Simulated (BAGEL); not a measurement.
# SiH3 (silyl radical): FCI/STO-3G (density fitting with cc-pvqz-jkfit)

Aim: the energy change on altering one bond length of SiH3 (silyl radical) at FCI/STO-3G (density fitting with cc-pvqz-jkfit), from 2 runs. 

The results are computed with BAGEL 1.2.2.

8 further runs of the same task are left out: 8 set aside as unsound or not needed.

**Experimental background.**

The silyl radical is a pyramid of $C_{3v}$ symmetry with three Si–H bonds and an unpaired electron in a silicon orbital of mixed 3s and 3p character; the values below are compiled ones from reference works. The 3p part of that orbital appears in ESR of the radical isolated in krypton, where the $^{29}\mathrm{Si}$ anisotropic coupling constant $B$ has a magnitude of $24$ G [5]. The isotropic $^{1}\mathrm{H}$ coupling of the matrix-trapped radical is $8.1$ G [6]. In krypton the radical rotates, and the observed $g_\perp = 2.005$ and $g_\parallel = 2.007$ [5] are motional averages, not the principal values of a fixed molecule.

The pyramid inverts through a planar form, and its umbrella mode $\nu_2$ ($A_1$) lies at $727.9\ \mathrm{cm^{-1}}$ in the gas [4]. This is an anharmonic interval in a double-well potential, so a harmonic frequency computed at the pyramidal minimum should lie above it.

For the energy of the bonds, the enthalpy of formation of the gas at $298$ K is given as $205.4 \pm 13$ kJ/mol [1] and as $200.4 \pm 2.5$ kJ/mol [2], which agree within their uncertainties. The $\mathrm{H_2Si{-}H}$ dissociation energy is listed as $268$ kJ/mol [3], which is low against the usual value of about $290$ kJ/mol and is doubtful as a benchmark. Adding an electron to the half-filled orbital releases $1.406$ eV, the electron affinity [3].

Sources

[1] a printed reference work, on heats of formation of free radicals
[2] a printed reference work, on enthalpies of formation of free radicals
[3] a printed reference work, on structure and properties of AH3 type molecules
[4] a printed reference work, on vibrational frequencies of pyramidal XH3 molecules
[5] a printed reference work, on ESR of matrix-isolated Group IV hydride radicals
[6] a printed reference work, on EPR hyperfine couplings of small inorganic radicals

The runs below aren't set against these values.

## Step 1: The molecule

SiH3 has 4 atoms, charge 0, and is taken as a doublet. SMILES: `[SiH3]`. Geometry: relaxed at PBE0-D4/def2-TZVP.

Bond lengths: Si1–H2 1.486 Å, Si1–H3 1.486 Å, Si1–H4 1.486 Å. Angles: H2–Si1–H3 111.2°, H2–Si1–H4 111.2°, H3–Si1–H4 111.2°.

## Step 2: The energy at FCI/STO-3G (density fitting with cc-pvqz-jkfit)

fci.json

```json
{ "bagel": [

{
  "title": "molecule",
  "basis": "sto-3g",
  "df_basis": "cc-pvqz-jkfit",
  "angstrom": true,
  "geometry": [
    { "atom": "Si", "xyz": [       0.293780,      -0.026900,      -0.164030 ] },
    { "atom": "H", "xyz": [       0.559150,       0.665300,       1.123900 ] },
    { "atom": "H", "xyz": [      -0.224040,      -1.401650,       0.060130 ] },
    { "atom": "H", "xyz": [      -0.628890,       0.763250,      -1.019990 ] }
  ]
},

{
  "title": "hf",
  "charge": 1
},

{
  "title": "fci",
  "nstate": 1,
  "ncore": 5,
  "nspin": 1
}

]}
```

On the command line:

```
$ BAGEL_NUM_THREADS=1 BAGEL fci.json > fci.out
```

The program printed:

```text
* using 1 threads per process

  ===============================================================
  ===============================================================

  *** Geometry ***

  { "atom" : "Si", "xyz" : [      0.555164,     -0.050834,     -0.309972 ] },
  { "atom" : "H", "xyz" : [      1.056640,      1.257235,      2.123863 ] },
  { "atom" : "H", "xyz" : [     -0.423374,     -2.648735,      0.113629 ] },
  { "atom" : "H", "xyz" : [     -1.188430,      1.442333,     -1.927502 ] },

  Number of auxiliary basis functions:      301

  Since a DF basis is specified, we compute 2- and 3-index integrals:
    o Being stored without compression. Storage requirement is 0.000 GB

  Number of basis functions:       12
  Number of electrons      :       17

    * METHOD: MOLECULE                             0.05

  *** RHF ***

  === Nuclear Repulsion ===
    15.6032960057

      * DIIS with orbital gradients will be used.

  === RHF iteration (sto-3g) ===
      0       -287.02046041          0.02181683           0.00
      1       -287.05007070          0.00320551           0.00
      2       -287.05054822          0.00083446           0.00
      3       -287.05059745          0.00008671           0.00
      4       -287.05059789          0.00000409           0.00
      5       -287.05059789          0.00000022           0.00
      6       -287.05059789          0.00000002           0.00
      7       -287.05059789          0.00000000           0.01
    * SCF iteration converged.

    * Permanent dipole moment:
           (   -0.443496,     0.040609,     0.247628) a.u.

    * METHOD: HF                                   0.08

  ---------------------------
        FCI calculation
  ---------------------------

  Performs exactly the same way as Knowles & Handy 1984 CPL

  o alpha-beta strings
      length:            70
  o size of the space
      determinant space:  1225
      spin-adapted space: 784

  o single displacement lists (alpha)
      length:           560
  o single displacement lists (beta)
      length:           525

     guess   0:   closed 111....              open ...1...

  === FCI iteration ===

      0  0      -287.24657608     8.73e-03      0.00
      1  0      -287.31838111     3.10e-03      0.00
      2  0      -287.32535038     8.14e-04      0.00
      3  0      -287.32578045     2.19e-04      0.00
      4  0      -287.32581756     7.37e-05      0.00
      5  0      -287.32582079     1.92e-05      0.00
      6  0      -287.32582102     4.70e-06      0.00
      7  0      -287.32582103     1.25e-06      0.00
      8  0      -287.32582103     2.66e-07      0.00
      9  0      -287.32582103     5.83e-08      0.00
     10  0      -287.32582103     1.21e-08      0.00
     11  0      -287.32582103     2.91e-09      0.00
     12  0      -287.32582103     7.79e-10      0.00
     13  0      -287.32582103     2.33e-10      0.00
     14  0 *    -287.32582103     7.39e-11      0.00

     * ci vector, state   0, <S^2> = 0.7500
       222a...     0.9636495438
       a222...     0.1003130427
       22aa.b.    -0.0741702956
       2a2a..b     0.0741699305
       22.a.2.     0.0604112147
       2.2a..2     0.0604067464
       2b2a..a    -0.0538347284
       22ba.a.     0.0538346177

    * METHOD: FCI                                  0.02

  ===============================================================
```

Wall time 0.3 s (1 thread of Arm Neoverse V1, shared host).

## Step 3: The distorted shape at the same level

job.json

```json
{ "bagel": [

{
  "title": "molecule",
  "basis": "sto-3g",
  "df_basis": "cc-pvqz-jkfit",
  "angstrom": true,
  "geometry": [
    { "atom": "Si", "xyz": [    0.449142,    0.385566,   -0.231285 ] },
    { "atom": "H", "xyz": [    0.714512,    1.077766,    1.056645 ] },
    { "atom": "H", "xyz": [   -0.224040,   -1.401650,    0.060130 ] },
    { "atom": "H", "xyz": [   -0.473528,    1.175716,   -1.087245 ] }
  ]
},
{ "title": "hf", "charge": 1 },
{ "title": "fci", "nstate": 1, "ncore": 5, "nspin": 1 }

]}
```

On the command line:

```
$ BAGEL_NUM_THREADS=1 BAGEL job.json > job.out
```

The program printed:

```text
* using 1 threads per process

  ===============================================================
  ===============================================================

  *** Geometry ***

  { "atom" : "Si", "xyz" : [      0.848755,      0.728614,     -0.437065 ] },
  { "atom" : "H", "xyz" : [      1.350232,      2.036683,      1.996770 ] },
  { "atom" : "H", "xyz" : [     -0.423374,     -2.648735,      0.113629 ] },
  { "atom" : "H", "xyz" : [     -0.894838,      2.221781,     -2.054595 ] },

  Number of auxiliary basis functions:      301

  Since a DF basis is specified, we compute 2- and 3-index integrals:
    o Being stored without compression. Storage requirement is 0.000 GB

  Number of basis functions:       12
  Number of electrons      :       17

    * METHOD: MOLECULE                             0.05

  *** RHF ***

  === Nuclear Repulsion ===
    14.3949704851

      * DIIS with orbital gradients will be used.

  === RHF iteration (sto-3g) ===
      0       -286.92712541          0.02850646           0.01
      1       -286.97749053          0.00527564           0.01
      2       -286.97878223          0.00116332           0.01
      3       -286.97888445          0.00009389           0.00
      4       -286.97888500          0.00000724           0.00
      5       -286.97888501          0.00000121           0.00
      6       -286.97888501          0.00000051           0.00
      7       -286.97888501          0.00000009           0.01
      8       -286.97888501          0.00000001           0.00
    * SCF iteration converged.

    * Permanent dipole moment:
           (   -0.321583,     0.227211,     0.188590) a.u.

    * METHOD: HF                                   0.10

  ---------------------------
        FCI calculation
  ---------------------------

  Performs exactly the same way as Knowles & Handy 1984 CPL

  o alpha-beta strings
      length:            70
  o size of the space
      determinant space:  1225
      spin-adapted space: 784

  o single displacement lists (alpha)
      length:           560
  o single displacement lists (beta)
      length:           525

     guess   0:   closed 111....              open ...1...

  === FCI iteration ===

      0  0      -287.16689755     9.00e-03      0.00
      1  0      -287.25294263     3.87e-03      0.00
      2  0      -287.26676955     1.32e-03      0.00
      3  0      -287.26821234     4.61e-04      0.00
      4  0      -287.26845411     2.24e-04      0.00
      5  0      -287.26850198     8.14e-05      0.00
      6  0      -287.26850773     2.75e-05      0.00
      7  0      -287.26850842     1.02e-05      0.00
      8  0      -287.26850851     4.25e-06      0.00
      9  0      -287.26850853     1.53e-06      0.00
     10  0      -287.26850853     5.90e-07      0.00
     11  0      -287.26850853     1.91e-07      0.00
     12  0      -287.26850853     6.40e-08      0.00
     13  0      -287.26850853     1.88e-08      0.00
     14  0      -287.26850853     5.60e-09      0.00
     15  0      -287.26850853     1.48e-09      0.00
     16  0      -287.26850853     4.35e-10      0.00
     17  0      -287.26850853     1.37e-10      0.00
     18  0 *    -287.26850853     3.96e-11      0.00

     * ci vector, state   0, <S^2> = 0.7500
       222a...     0.9397251007
       22.a2..     0.1525415136
       a222...     0.1010623774
       22a.2..    -0.0937001544
       22.2a..    -0.0824219672
       22a2...     0.0778028624
       222.a..     0.0703605010
       22baa..     0.0702612511
       2a2a..b     0.0658972357
       22aab..    -0.0629070074
       2.2a.2.     0.0589632087
       2.2a..2     0.0584781347
       2b2a..a    -0.0503324345

    * METHOD: FCI                                  0.02

  ===============================================================
```

Wall time 0.33 s (1 thread of Arm Neoverse V1, shared host).

## Step 4: Outcome

Level: FCI/STO-3G (density fitting with cc-pvqz-jkfit), 5 core orbitals frozen.

| quantity | value |
| --- | --- |
| first shape: total energy | -287.32582 Eh |
| distorted shape: total energy | -287.26851 Eh |
| energy change with the Si1–H3 bond stretched from 1.486 to 1.932 Å | 1.560 eV |

What this shows: With the Si1–H3 bond stretched from 1.486 to 1.932 Å the energy rises by 1.56 eV (36 kcal/mol). The first shape isn't relaxed at this level, so the change isn't measured from a minimum. The minimal basis adds a large error of its own.
